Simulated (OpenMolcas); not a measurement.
# A workflow on GaCl (SMILES [Cl][Ga])

Aim: a series of 13 runs (HF/ANO-RCC-MB, CASSCF(2,2)/ANO-RCC-VDZP, CASPT2(2,2)/ANO-RCC-VDZP, CASPT2[IPEA 0.1](2,2)/ANO-RCC-VDZP, CASPT2[IPEA 0](2,2)/ANO-RCC-VDZP, MC-PDFT[tOPBE](2,2)/ANO-RCC-VDZP, MC-PDFT[tPBE](2,2)/ANO-RCC-VDZP, CASPT2(1,2)/ANO-RCC-VDZP) of ClGa. 

The calculation is run with OpenMolcas 26.06.

1 further run of the same task is left out (it didn't finish).

**Experimental background.**

Q: How long is the bond?
A: Electronic spectroscopy of the gaseous diatomic gives an equilibrium length r_e of 2.2017 Å for ⁶⁹Ga³⁵Cl in its ¹Σ ground state, as compiled in a reference work [1].

Q: What is the vibrational frequency?
A: The compiled harmonic wavenumber ω_e is 365.3 cm⁻¹ for the same isotopologue and state, also from electronic spectroscopy [1]. It is the harmonic constant, not the observed fundamental.

Q: How strong is the bond?
A: The compiled dissociation energy D₀ of ⁶⁹Ga³⁵Cl is 475 kJ/mol [1]. An older compilation gives 4.9 eV [2], which is the same within rounding. A well depth calculated without spin-orbit coupling should lie above D₀ by roughly 12 kJ/mol, about 2 from zero-point energy and 10 from the spin-orbit lowering of the separated atoms.

Q: Where does the molecule absorb in the ultraviolet?
A: Molecular absorption spectrometry of the gas uses a band at 248.2 nm [2].

Q: What are the nuclear quadrupole couplings?
A: For gallium, a compiled microwave value of e²Qq is −84.7 MHz [3]; a second compilation lists the same magnitude, without the sign, for ⁶⁹Ga [4]. It is an old value and outdated: later work gives a larger magnitude, roughly 92 MHz. For chlorine, the compiled microwave value is −20 MHz [3], also old and doubtful, since later work gives a smaller magnitude.

Sources

[1] a printed reference work, on Group 13 diatomic hydrides and halides
[2] a printed reference work, on molecular absorption spectrometry of diatomic metal halides
[3] a printed reference work, on nuclear quadrupole coupling in group III compounds
[4] a printed reference work, on nuclear quadrupole resonance data for metal compounds

This is context; the session makes no direct comparison.

**1. The molecule**

GaCl: 2 atoms, total charge 0, spin state singlet. As SMILES, `[Cl][Ga]`. Geometry: relaxed at PBE0-D4/def2-TZVP.

Bond lengths: Cl1–Ga2 2.216 Å.

**2. The energy at HF/ANO-RCC-MB (DKH2) (run 1)**

The input, step1.input:

```
&GATEWAY
COORD
2
angstrom
Cl       0.000000       0.000000      -0.023560
Ga       0.000000       0.000000       2.192160
BASIS
ANO-RCC-MB
GROUP
NoSym
&SEWARD
&SCF
PRORBITALS
1 2
&LOCALISATION
OCCUPIED
FREEZE
PIPEK-MEZEY
&LOCALISATION
FILEORB
$Project.LocOrb
VIRTUAL
PIPEK-MEZEY
```

Launch:

```bash
$ export MOLCAS_MEM=1860
$ pymolcas step1.input > step1.log
```

Standard output:

```text
--- Start Module: gateway ---
[...]
--- Stop Module: gateway /rc=_RC_ALL_IS_WELL_ ---
[...]
      Basis functions           27
[...]
       Convergence after   8 Iterations
[...]
::    Total SCF energy                              -2403.1133913521
[...]
      Total spin, S                                     0.0000000000
[...]
      Total electronic charge=   48.000000
      Total            charge=   -0.000000
[...]
      Dipole Moment (debye):
      Origin of the operator (angstrom)=    0.0000    0.0000    1.4464
                   X=  2.4087E-12               Y= -2.2673E-12               Z=  3.1435E+00           Total=  3.1435E+00
      Quadrupole Moment (debye*angstrom):
[...]
--- Start Module: localisation ---
[...]
--- Stop Module: localisation /rc=_RC_ALL_IS_WELL_ ---
--- Start Module: localisation ---
[...]
--- Stop Module: localisation /rc=_RC_ALL_IS_WELL_ ---
[...]
```

Wall time 2.7 s (1 thread of Arm Neoverse V1, shared host); peak memory 0.38 GiB.

**3. A single-point energy at CASSCF(2,2)/ANO-RCC-VDZP (DKH2, RICD fitting) (run 2)**

The input, step2.input:

```
* ClGa CASSCF
&GATEWAY
COORD
2
angstrom
Cl       0.000000       0.000000      -0.023560
Ga       0.000000       0.000000       2.192160
BASIS=ANO-RCC-MB
GROUP=NoSym
&SEWARD
&RASSCF
FILEORB=$CurrDir/step1.LocOrb
ALTER=2
1 21 24
1 25 27
SPIN=1
NACTEL=2 0 0
INACTIVE=23
RAS2=2
ORBLISTING=Nothing
>>> COPY $Project.RunFile RUNFIL1
>>> COPY $Project.RasOrb INPORB
&GATEWAY
COORD
2
angstrom
Cl       0.000000       0.000000      -0.023560
Ga       0.000000       0.000000       2.192160
BASIS=ANO-RCC-VDZP
GROUP=NoSym
RICD
&SEWARD
>>> COPY $Project.RunFile RUNFIL2
&EXPBAS
&RASSCF
FILEORB=$Project.ExpOrb
SPIN=1
NACTEL=2 0 0
INACTIVE=23
RAS2=2
ORBLISTING=Few
```

Launch:

```bash
$ export MOLCAS_MEM=1860
$ pymolcas step2.input > step2.log
```

Standard output:

```text
--- Start Module: gateway ---
[...]
      Basis functions           27
[...]
      Number of active orbitals                  2
[...]
      Spin quantum number                      0.0
[...]
      Active orbitals                            2
[...]
      Number of CSFs                             3
[...]
      Number of root(s) required                 1
[...]
      Convergence after 10 iterations
[...]
      printout of CI-coefficients larger than  0.05 for root  1
      energy=   -2403.120237
      conf/sym  11     Coeff  Weight
             1  20   0.99494 0.98990
             3  02  -0.10050 0.01010
      Natural orbitals and occupation numbers for root  1
      sym 1:   1.979799   0.020201
      ************************************************************************************************************************
      *                                                    Final results                                                     *
[...]
::    RASSCF root number  1 Total energy:  -2403.12023689
[...]
      Basis functions           45
[...]
      Convergence after 18 iterations
[...]
      Natural orbitals and occupation numbers for root  1
      sym 1:   1.989324   0.010676
      ************************************************************************************************************************
      *                                                    Final results                                                     *
[...]
::    RASSCF root number  1 Total energy:  -2403.15609396
[...]
      Total electronic charge=   48.000000
      Total            charge=   -0.000000
[...]
      Dipole Moment (debye):
      Origin of the operator (angstrom)=    0.0000    0.0000    1.4464
                   X=  8.9750E-13               Y= -2.7787E-12               Z=  2.8456E+00           Total=  2.8456E+00
      Quadrupole Moment (debye*angstrom):
[...]
```

Wall time 7.8 s (1 thread of Arm Neoverse V1, shared host); peak memory 0.38 GiB.

Runs 3 to 5 aren't shown in full; the table further down has their settings and results.

**4. A structure relaxation at CASSCF(2,2)/ANO-RCC-VDZP (DKH2, RICD fitting) (run 6)**

The input, step6.input:

```
* ClGa CASSCF
>>> EXPORT MOLCAS_PRINT=2
&GATEWAY
Coord
2
angstrom
Cl       0.000000       0.000000      -0.023560
Ga       0.000000       0.000000       2.192160
Basis=ANO-RCC-VDZP
Group=NoSym
RICD
>>> COPY $CurrDir/step2.RasOrb $Project.RasOrb
>>> EXPORT MOLCAS_MAXITER=40
>>> Do While
&SEWARD
&RASSCF
FileOrb=$Project.RasOrb
Spin=1
Nactel=2 0 0
Inactive=23
Ras2=2
OrbListing=Nothing
&SLAPAF
>>> EndDo
```

Launch:

```bash
$ export MOLCAS_MEM=1860
$ pymolcas step6.input > step6.log
```

Standard output:

```text
--- Start Module: gateway ---
[...]
      Basis functions           45
[...]
      Number of active orbitals                  2
[...]
      Spin quantum number                      0.0
[...]
      Active orbitals                            2
[...]
      Number of CSFs                             3
[...]
      Number of root(s) required                 1
[...]
      Convergence after  4 iterations
[...]
      printout of CI-coefficients larger than  0.05 for root  1
      energy=   -2403.156094
      conf/sym  11     Coeff  Weight
             1  20   0.99733 0.99466
             3  02  -0.07306 0.00534
      Natural orbitals and occupation numbers for root  1
      sym 1:   1.989324   0.010676
      ************************************************************************************************************************
      *                                                    Final results                                                     *
[...]
::    RASSCF root number  1 Total energy:  -2403.15609396
[...]
--- Start Module: slapaf ---
[...]
      Convergence after  4 iterations
[...]
      Natural orbitals and occupation numbers for root  1
      sym 1:   1.988434   0.011566
      ************************************************************************************************************************
      *                                                    Final results                                                     *
[...]
::    RASSCF root number  1 Total energy:  -2403.15666323
[...]
      Total electronic charge=   48.000000
      Total            charge=   -0.000000
[...]
      Dipole Moment (debye):
      Origin of the operator (angstrom)=    0.0000    0.0000    1.4555
                   X=  2.6170E-12               Y= -3.1836E-13               Z=  3.2897E+00           Total=  3.2897E+00
      Quadrupole Moment (debye*angstrom):
[...]
```

Run time: 19 s. Hardware: 1 thread of Arm Neoverse V1, shared host; peak memory 0.25 GiB.

The path in brief:

```tsv
step	energy from the first frame kept (eV)	largest force (eV/Å)
0	0.0000	0.5775
1	-0.0081	0.3888
2	-0.0154	0.0410
3	-0.0155	0.0003
```

After the run. Bond lengths: Cl1–Ga2 2.272 Å.

Runs 7 to 12 aren't shown in full; the table further down has their settings and results.

**5. The doublet cation: a single-point energy at CASPT2(1,2)/ANO-RCC-VDZP (DKH2, RICD fitting, ipea shift 0.25 Eh, pt2 variant SS) (run 13)**

The input, step13.inp:

```
* ClGa CASPT2
>>> EXPORT MOLCAS_PRINT=2
&GATEWAY
Coord
2
angstrom
Cl       0.000000       0.000000      -0.023560
Ga       0.000000       0.000000       2.192160
Basis
ANO-RCC-VDZP
Group
NoSym
RICD
&SEWARD
&RASSCF
FileOrb
$CurrDir/step2.RasOrb
Spin
2
Nactel
1 0 0
Inactive
23
Ras2
2
OrbListing
Few
&CASPT2
IPEA
0.25
Imaginary
0.3
```

Launch:

```bash
$ export MOLCAS_MEM=1860
$ pymolcas step13.inp > step13.log
```

Standard output:

```text
--- Start Module: gateway ---
[...]
--- Stop Module: gateway /rc=_RC_ALL_IS_WELL_ ---
[...]
      Basis functions           45
[...]
--- Start Module: rasscf ---
[...]
      Number of active orbitals                  2
[...]
      Spin quantum number                      0.5
[...]
      Active orbitals                            2
[...]
      Number of CSFs                             2
[...]
      Number of root(s) required                 1
[...]
      Convergence after 17 iterations
[...]
      printout of CI-coefficients larger than  0.05 for root  1
      energy=   -2402.809817
      conf/sym  11     Coeff  Weight
             1  u0   1.00000 1.00000
      Natural orbitals and occupation numbers for root  1
      sym 1:   1.000000   0.000000
      ************************************************************************************************************************
      *                                                    Final results                                                     *
[...]
::    RASSCF root number  1 Total energy:  -2402.80981710
[...]
      Total electronic charge=   47.000000
      Total            charge=    1.000000
[...]
      Dipole Moment (debye):
      Origin of the operator (angstrom)=    0.0000    0.0000    1.4464
                   X= -3.1236E-13               Y= -1.6873E-12               Z=  4.4929E+00           Total=  4.4929E+00
      Center of Charge (angstrom)
[...]
--- Stop Module: rasscf /rc=_RC_ALL_IS_WELL_ ---
[...]
--- Start Module: caspt2 ---
[...]
      E2 (Variational):          -0.1661862890
      Total energy:           -2402.9760033920
[...]
      Reference weight:           0.92804
[...]
::    CASPT2 Root  1     Total energy:  -2402.97600339
[...]
--- Stop Module: caspt2 /rc=_RC_ALL_IS_WELL_ ---
[...]
```

Run time: 5.7 s. Hardware: 1 thread of Arm Neoverse V1, shared host; peak memory 0.25 GiB.

**6. Overview of the runs**

```tsv
run	level	swaps	pt2 conv	partner	energy (Eh)	dipole moment (D) of the reference	wall time
1	HF/ANO-RCC-MB (DKH2)	–	–	base	-2403.113391	3.14	2.7 s
2	CASSCF(2,2)/ANO-RCC-VDZP (DKH2, RICD fitting)	2	–	base	-2403.156094	2.85	7.8 s
3	CASPT2(2,2)/ANO-RCC-VDZP (DKH2, RICD fitting, ipea shift 0.25 Eh, pt2 variant SS)	0	–	base	-2403.326971	2.85	5.1 s
4	CASPT2[IPEA 0.1](2,2)/ANO-RCC-VDZP (DKH2, RICD fitting, ipea shift 0.1 Eh, pt2 variant SS, weight exponent 50, weight type 2)	0	–	base	-2403.327704	2.85	5.1 s
5	CASPT2(2,2)/ANO-RCC-VDZP (DKH2, RICD fitting, ipea shift 0.25 Eh, pt2 variant SS)	0	0.0001	base	-2403.326971	2.85	5.1 s
6	CASSCF(2,2)/ANO-RCC-VDZP (DKH2, RICD fitting)	0	–	base	-2403.156663	3.29	19 s
7	CASPT2[IPEA 0](2,2)/ANO-RCC-VDZP (DKH2, RICD fitting, ipea shift 0 Eh, pt2 variant SS, second multiplicity 3, second roots 1)	0	–	base	-2403.328256	–	6.9 s
8	CASSCF(2,2)/ANO-RCC-VDZP (DKH2, RICD fitting, PCM methylenechloride)	0	–	base	-2403.164463	3.59	9.3 s
9	CASPT2[IPEA 0](2,2)/ANO-RCC-VDZP (DKH2, RICD fitting, ipea shift 0 Eh, pt2 variant SS, second multiplicity 3, second roots 1)	0	–	base	-2403.328256	–	7.2 s
10	MC-PDFT[tOPBE](2,2)/ANO-RCC-VDZP (DKH2, RICD fitting)	0	–	base	-2406.006221	–	92 s
11	MC-PDFT[tOPBE](2,2)/ANO-RCC-VDZP (DKH2, curve step 10, vibrations 3)	0	–	base	-2406.006426	–	0.24 s
12	MC-PDFT[tPBE](2,2)/ANO-RCC-VDZP (DKH2, RICD fitting)	0	–	base	-2405.049765	2.85	5.4 s
13	CASPT2(1,2)/ANO-RCC-VDZP (DKH2, RICD fitting, ipea shift 0.25 Eh, pt2 variant SS)	0	–	cation	-2402.976003	–	5.7 s
```

**7. Results**

| quantity | value |
| --- | --- |
| doublet cation: total energy | -2402.97600 Eh |

In run 1 the basis is minimal, so the values are rough. All runs together took 2.9 min, the longest 92 s.
